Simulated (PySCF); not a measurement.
# CCSDT/STO-6G run of SiCl2 (SMILES Cl[Si]Cl)

Aim: the vertical ionisation energy of SiCl2 at CCSDT/STO-6G, from 2 runs. 

Program for the calculation: PySCF 2.14.0.

12 further runs of the same task are left out: 4 that didn't finish, 8 set aside as unsound or not needed.

**What is known from experiment.**

Dichlorosilylene is a bent triatomic molecule with a singlet ground state, ¹A₁. The properties below are for the gas and are quoted from reference works.

Spectroscopy gives a ground-state Si–Cl bond length r₀ of 2.068 Å and a Cl–Si–Cl angle of 101.5° [4]. The r₀ length includes zero-point motion and should exceed the equilibrium length of a static calculation by a few thousandths of an ångström. The symmetric stretch ν₁ lies at 521.6 cm⁻¹ and the bend ν₂ at 200.6 cm⁻¹ [4].

The origin T₀₀ of the transition from the ground state to the excited ¹B₁ state is at 30013.5 cm⁻¹ [4], about 3.7 eV. In the excited state the bond shortens to 2.032 Å and the angle opens to 123.4° [4]. Because the angle changes by 21.9°, a vertical excitation energy calculated at the ground-state geometry lies above T₀₀; the closer counterpart is the energy difference between the two relaxed states, corrected for their zero-point energies. Laser-induced fluorescence detects the molecule in silicon chloride or chlorine plasmas with excitation at 320 nm [5]. That photon energy is about 0.15 eV above the origin, so the wavelength does not mark the origin itself.

For the standard enthalpy of formation of the gas, one compilation lists −171 ± 3 kJ/mol from mass spectrometry, −167 kJ/mol from tensimetric work and −163 ± 2 kJ/mol from flow, static and equilibrium measurements [1]. Other compiled values are −169 ± 3 kJ/mol at 298 K [3] and −165.64 kJ/mol [2]. These values span 8 kJ/mol, and the stated error ranges of the two extremes do not overlap. They can expose a gross error in a calculated enthalpy but are not a fine test.

Sources

[1] a printed reference work, on structures and heats of formation of silylenes
[2] a printed reference work, on thermochemical and exergy tables of inorganic chemicals
[3] a printed reference work, on enthalpies of formation of free radicals
[4] a printed reference work, on spectroscopy of triatomic heavy carbene analogs
[5] a printed reference work, on laser-induced fluorescence detection of plasma species

The runs below aren't set against these values.

## (1) Starting point

SiCl2: 3 atoms, total charge 0, spin state singlet. As SMILES, `Cl[Si]Cl`. Geometry: relaxed at PBE0-D4/def2-TZVP.

Bond lengths: Cl1–Si2 2.077 Å, Si2–Cl3 2.077 Å. Angles: Cl1–Si2–Cl3 101.3°.

## (2) The energy at CCSDT/STO-6G

geometry.xyz reads:

```xyz
3
Cl2Si
Cl     0.293800     1.603800     0.338000
Si    -0.770100    -0.010400    -0.422000
Cl     0.476300    -1.593400     0.084000
```

calc.py reads:

```python
from pyscf import gto, scf, cc

system = gto.M(
    atom='geometry.xyz',
    verbose=3,
    charge=0,
    basis='sto-6g',
    max_memory=1860,
)

hf = scf.RHF(system)
hf.conv_tol = 1e-10
hf.kernel()
if not hf.converged:
    hf = hf.newton().run(hf.mo_coeff, hf.mo_occ)

mycc = cc.CCSDT(hf, frozen=15)
mycc.kernel()
etot = mycc.e_tot
print('E(%s) = %.9f' % ('CCSDT', etot))
```

On the command line:

```console
OMP_NUM_THREADS=1 python calc.py
```

The program printed:

```text
converged SCF energy = -1203.94036267243
_make_eris_incore_RCCSDT

WARN: A large `blksize` is being used, which may cause large memory consumption
      for storing contraction intermediates. If memory is sufficient, consider using
      `pyscf.cc.rccsdt_highm.RCCSDT` instead.

RCCSDT converged
E(RCCSDT) = -1203.993463488984   E_corr = -0.0531008165561435
E_corr(same-spin) = -0.007164971818552
E_corr(oppo-spin) = -0.0459358447375915
E(CCSDT) = -1203.993463489
```

Wall time 1.3 s (1 thread of Arm Neoverse V2, shared host); peak memory 0.1 GiB.

## (3) The doublet cation at the same level

run.py reads:

```python
from pyscf import gto, cc

mol = gto.M(
    atom=[
    ('Cl', (0.293800, 1.603800, 0.338000)),
    ('Si', (-0.770100, -0.010400, -0.422000)),
    ('Cl', (0.476300, -1.593400, 0.084000)),
],
    max_memory=1860,
    basis='sto-6g',
    charge=1,
    verbose=3,
    spin=1,
)

mf = mol.UHF()
mf.conv_tol = 1e-10
mf.kernel()
if not mf.converged:
    mf = mf.newton().run(mf.mo_coeff, mf.mo_occ)

mycc = cc.CCSDT(mf, frozen=15)
mycc.kernel()
energy = mycc.e_tot
print('Final energy', energy)
```

On the command line:

```console
OMP_NUM_THREADS=1 python run.py
```

The program printed:

```text
converged SCF energy = -1203.64671654767  <S^2> = 0.7707532  2S+1 = 2.0206466
_make_eris_incore_UCCSDT

WARN: A large `blksize_v_aaa` is being used, which may cause large memory consumption
      for storing contraction intermediates. If memory is sufficient, consider using
      `pyscf.cc.uccsdt_highm.UCCSDT` instead.

WARN: A large `blksize_v_aab` is being used, which may cause large memory consumption
      for storing contraction intermediates. If memory is sufficient, consider using
      `pyscf.cc.uccsdt_highm.UCCSDT` instead.

UCCSDT converged
E(UCCSDT) = -1203.71592830592   E_corr = -0.0692117582471872
E_corr(same-spin) = -0.0137508575433722
E_corr(oppo-spin) = -0.055460900703815
Final energy -1203.7159283059195
```

Run time: 2 s. Hardware: 1 thread of Arm Neoverse V2, shared host; peak memory 0.12 GiB.

## (4) Summary of results

At CCSDT/STO-6G, 15 core orbitals frozen:

| quantity | value |
| --- | --- |
| singlet SiCl2: total energy | -1203.99346 Eh |
| singlet SiCl2: dipole moment (Hartree–Fock density) | 3.17 D |
| singlet SiCl2: HOMO energy (Hartree–Fock orbitals) | -8.42 eV |
| singlet SiCl2: LUMO energy (Hartree–Fock orbitals) | 3.68 eV |
| singlet SiCl2: HOMO–LUMO gap (Hartree–Fock orbitals) | 12.11 eV |
| singlet SiCl2: correlation energy (15 core orbitals frozen) | -53.1 mEh |
| singlet SiCl2: T1 diagnostic | 0.012 |
| doublet cation: total energy | -1203.71593 Eh |
| doublet cation: HOMO energy (Hartree–Fock orbitals) (highest over α and β) | -17.57 eV |
| doublet cation: LUMO energy (Hartree–Fock orbitals) (lowest over α and β) | -7.51 eV |
| doublet cation: correlation energy (15 core orbitals frozen) | -69.2 mEh |
| doublet cation: ⟨S²⟩ of the reference determinant | 0.771 |
| doublet cation: T1 diagnostic | 0.026 |
| vertical ionisation energy (to the doublet cation) | 7.552 eV |

**Reading.** The vertical ionisation energy comes to 7.55 eV (174 kcal/mol). In a minimal basis such a difference can be off by several eV, whatever the method. Mulliken charges (singlet SiCl2) of the mean-field density run from -0.40 on Cl1 to +0.81 on Si2. Mulliken charges (doublet cation) of the mean-field density run from -0.09 on Cl1 to +1.19 on Si2.
